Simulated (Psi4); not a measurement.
**wB97M-V/def2-TZVPPD (core potential) run of KI (Potassium Iodide)**

What is the vertical ionisation energy of KI (Potassium Iodide) at wB97M-V/def2-TZVPPD (core potential)? 

The results are computed with Psi4 1.11.

3 further runs of the same task are left out: 3 set aside as unsound or not needed.

**Experimental background.**

The equilibrium K–I distance is 5.7596 a₀ (about 3.0 Å) in a reference compilation [2]; as an equilibrium value, it compares directly with the minimum of a calculated potential curve. Other compiled values are a dipole moment of 10.82 D [3] and an electron affinity of 0.728 ± 0.01 eV [1].

The compiled bond energy is 326 kJ/mol [5]. Spin-orbit coupling lowers the ground level of the free iodine atom by about 0.3 eV, so a calculation that omits it overestimates the energy of dissociation into neutral atoms by about 30 kJ/mol. The enthalpy of formation of the gas from the elements at 298 K is −29.8 kcal/mol, an older compiled value [6].

For dissociation into K⁺ and I⁻, two compiled well depths disagree: 4.601 eV [4] and 0.1622 a.u., or about 4.4 eV [2]. The first is preferable, because the bond energy above, combined with the ionisation energy of potassium and the electron affinity of iodine, leads to about 4.7 eV. The second is an old value, a few percent too low.

Two further values are doubtful. The appearance potential of KI⁺ from the vapour, 8.2 ± 0.3 eV [7], lies about 1 eV above later ionisation energies. The ¹²⁷I quadrupole coupling, 60 MHz in magnitude [8], is an old, rough figure and probably too small.

Sources

[1] a printed reference work, on electron affinities of molecules and radicals
[2] a printed reference work, on semiempirical potential curves for alkali halide diatomics
[3] a printed reference work, on molecular shape, bond polarity and dipole moments
[4] a printed reference work, on ionic bond model for alkali halide molecules
[5] a printed reference work, on melting points, boiling points and bond dissociation energies
[6] a printed reference work, on thermodynamic tables of gaseous halides and elements
[7] a printed reference work, on appearance potentials of alkali halide vapours
[8] a printed reference work, on nuclear quadrupole coupling in diatomic halides

The runs below aren't set against these values.

### Step 1. The system as given

KI: 2 atoms, total charge 0, spin state singlet. As SMILES, `[K][I]`. The bond length is the measured one.

Bond lengths: K1–I2 3.048 Å.

### Step 2. A single-point energy at wB97M-V/def2-TZVPPD (core potential)

The input, job.json:

```json
{
  "schema_name": "qcschema_input",
  "schema_version": 1,
  "molecule": {
    "schema_name": "qcschema_molecule",
    "schema_version": 2,
    "symbols": ["K", "I"],
    "geometry": [0.0, 0.0, 0.0, 0.0, 0.0, 5.75959043],
    "molecular_charge": 0,
    "molecular_multiplicity": 1,
    "fix_symmetry": "c1"
  },
  "driver": "energy",
  "model": {
    "method": "wb97m-v",
    "basis": "def2-TZVPPD"
  },
  "keywords": {
    "reference": "rks",
    "puream": true,
    "e_convergence": 1e-09,
    "d_convergence": 1e-08,
    "scf_type": "pk",
    "dft_radial_points": 99,
    "dft_spherical_points": 590
  }
}
```

The run is started by

```console
psi4 --qcschema job.json -n 1 --memory 1600MB
```

stdout:

```text
[...]
    !!!  WARNING: ECP capability is in beta. Please check occupations closely.  !!!
[...]
  Running in c1 symmetry.
[...]
  Nuclear repulsion =   82.471141962780152
[...]
  Multiplicity = 1
[...]
  Nalpha       = 22
  Nbeta        = 22
[...]
    Number of basis functions: 95
[...]
   @RKS iter   1:  -897.14604015978750   -2.15694e+00   1.08211e-02 DIIS/ADIIS
[...]
   @RKS iter  12:  -897.67375962491076   -2.92175e-11   5.42645e-09 DIIS
[...]
    Orbital Energies [Eh]
    ---------------------
    Doubly Occupied:
       1A   -130.195149     2A    -13.433417     3A    -10.711459
       4A    -10.711459     5A    -10.711055     6A     -6.905227
       7A     -4.907652     8A     -4.906827     9A     -4.906827
      10A     -1.927718    11A     -1.927258    12A     -1.927258
      13A     -1.926421    14A     -1.926417    15A     -1.532029
      16A     -0.881189    17A     -0.881189    18A     -0.879911
      19A     -0.699035    20A     -0.290129    21A     -0.278622
      22A     -0.278622
[...]
  @RKS Final Energy:  -897.67375962491076
   => Energetics <=
    Nuclear Repulsion Energy =             82.4711419627801519
    One-Electron Energy =               -1509.1602842465683807
    Two-Electron Energy =                 570.6736140058126239
    DFT Exchange-Correlation Energy =     -41.8342686668524237
    Empirical Dispersion Energy =           0.0000000000000000
    VV10 Nonlocal Energy =                  0.1760373199172111
    Total Energy =                       -897.6737596249107582
[...]
 Multipole Moments:
 ------------------------------------------------------------------------------------
     Multipole            Electronic (a.u.)      Nuclear  (a.u.)        Total (a.u.)
 ------------------------------------------------------------------------------------
 L = 1.  Multiply by 2.5417464519 to convert [e a0] to [Debye]
 Dipole X            :         -0.0000000            0.0000000           -0.0000000
 Dipole Y            :         -0.0000000            0.0000000           -0.0000000
 Dipole Z            :         45.5261613          -49.9014528           -4.3752915
 Magnitude           :                                                    4.3752915
[...]
```

The result, in JSON:

```text
{
 "driver": "energy",
 "model": {
  "method": "wb97m-v",
  "basis": "def2-TZVPPD"
 },
 "success": true,
 "return_result": -897.6737596249108,
 "properties": {
  "calcinfo_nbasis": 95,
  "calcinfo_nmo": 95,
  "calcinfo_nalpha": 22,
  "calcinfo_nbeta": 22,
  "calcinfo_natom": 2,
  "nuclear_repulsion_energy": 82.47114196278015,
  "return_energy": -897.6737596249108,
  "scf_one_electron_energy": -1509.1602842465684,
  "scf_two_electron_energy": 570.6736140058126,
  "scf_vv10_energy": 0.17603731991721108,
  "scf_xc_energy": -41.834268666852424,
  "scf_dipole_moment": [-4.574642855042324e-08, -4.1162404038989044e-08, -4.375291528634108],
  "scf_total_energy": -897.6737596249108,
  "scf_iterations": 12
 }
}
```

Run time: 34 s. Hardware: 1 thread of AMD EPYC 7R43 (Zen 3), shared host; peak memory 0.74 GiB.

### Step 3. The doublet cation, same level

The input, run.py:

```python
import psi4

psi4.set_memory(1600000000)
psi4.set_num_threads(1)
psi4.set_output_file('output.dat', False)

m = psi4.geometry("""
1 2
K
I 1 3.047844
symmetry c1
no_reorient
no_com
""")

options = {'reference': 'uks', 'puream': True, 'e_convergence': 1e-09, 'd_convergence': 1e-08, 'scf_type': 'pk', 'dft_radial_points': 99, 'dft_spherical_points': 590, 'maxiter': 100}
psi4.set_options(options)

energy_value, wavefunction = psi4.energy("wb97m-v/def2-TZVPPD", molecule=m, return_wfn=True)
print(f'total energy {energy_value:.8f} hartree = {energy_value * 27.211386:.5f} eV')
```

The run is started by

```console
python run.py
```

output.dat:

```text
[...]
    !!!  WARNING: ECP capability is in beta. Please check occupations closely.  !!!
[...]
  Running in c1 symmetry.
[...]
  Nuclear repulsion =   82.471141918106710
[...]
  Multiplicity = 2
[...]
  Nalpha       = 22
  Nbeta        = 21
[...]
    Number of basis functions: 95
[...]
   @UKS iter   1:  -897.12369603001480   -2.16389e+00   8.45035e-03 DIIS/ADIIS
[...]
   @UKS iter  16:  -897.39219493866381   -1.25056e-12   3.16512e-09 DIIS
[...]
   @S^2 Observed:                7.525464697E-01
[...]
    Orbital Energies [Eh]
    ---------------------
    Alpha Occupied:
       1A   -130.366416     2A    -13.605177     3A    -10.883212
       4A    -10.883118     5A    -10.882863     6A     -7.204955
       7A     -5.219682     8A     -5.200794     9A     -5.199865
      10A     -2.238009    11A     -2.233023    12A     -2.232019
      13A     -2.216512    14A     -2.216403    15A     -1.704138
      16A     -1.058089    17A     -1.052261    18A     -1.051595
      19A     -0.994457    20A     -0.586791    21A     -0.558500
      22A     -0.547608
    Alpha Virtual:
      23A     -0.155438    24A     -0.106985    25A     -0.104495
[...]
  @UKS Final Energy:  -897.39219493866381
   => Energetics <=
    Nuclear Repulsion Energy =             82.4711419181067100
    One-Electron Energy =               -1498.5611984277525153
    Two-Electron Energy =                 560.2588760854665679
    DFT Exchange-Correlation Energy =     -41.7351365117135842
    Empirical Dispersion Energy =           0.0000000000000000
    VV10 Nonlocal Energy =                  0.1741219972290131
    Total Energy =                       -897.3921949386638062
[...]
 Multipole Moments:
 ------------------------------------------------------------------------------------
     Multipole            Electronic (a.u.)      Nuclear  (a.u.)        Total (a.u.)
 ------------------------------------------------------------------------------------
 L = 1.  Multiply by 2.5417464519 to convert [e a0] to [Debye]
 Dipole X            :         -0.0000000            0.0000000           -0.0000000
 Dipole Y            :         -0.0000000            0.0000000           -0.0000000
 Dipole Z            :         46.2967535          -49.9014529           -3.6046994
 Magnitude           :                                                    3.6046994
[...]
```

Standard output:

```text
total energy -897.39219494 hartree = -24419.28541 eV
```

Run time: 55 s. Hardware: 1 thread of AMD EPYC 7R43 (Zen 3), shared host; peak memory 0.73 GiB.

### Step 4. Outcome

At wB97M-V/def2-TZVPPD (core potential):

| quantity | value |
| --- | --- |
| singlet KI: total energy | -897.67376 Eh |
| singlet KI: dipole moment | 11.12 D |
| singlet KI: HOMO energy | -7.58 eV |
| singlet KI: LUMO energy | -0.99 eV |
| singlet KI: HOMO–LUMO gap | 6.60 eV |
| doublet cation: total energy | -897.39219 Eh |
| doublet cation: HOMO energy (highest over α and β) | -14.55 eV |
| doublet cation: LUMO energy (lowest over α and β) | -7.84 eV |
| doublet cation: ⟨S²⟩ | 0.753 |
| vertical ionisation energy (to the doublet cation) | 7.662 eV |

**Reading.** The vertical ionisation energy comes to 7.66 eV (177 kcal/mol). The negative HOMO energy of the first species, 7.58 eV, lies 0.08 eV below that difference.
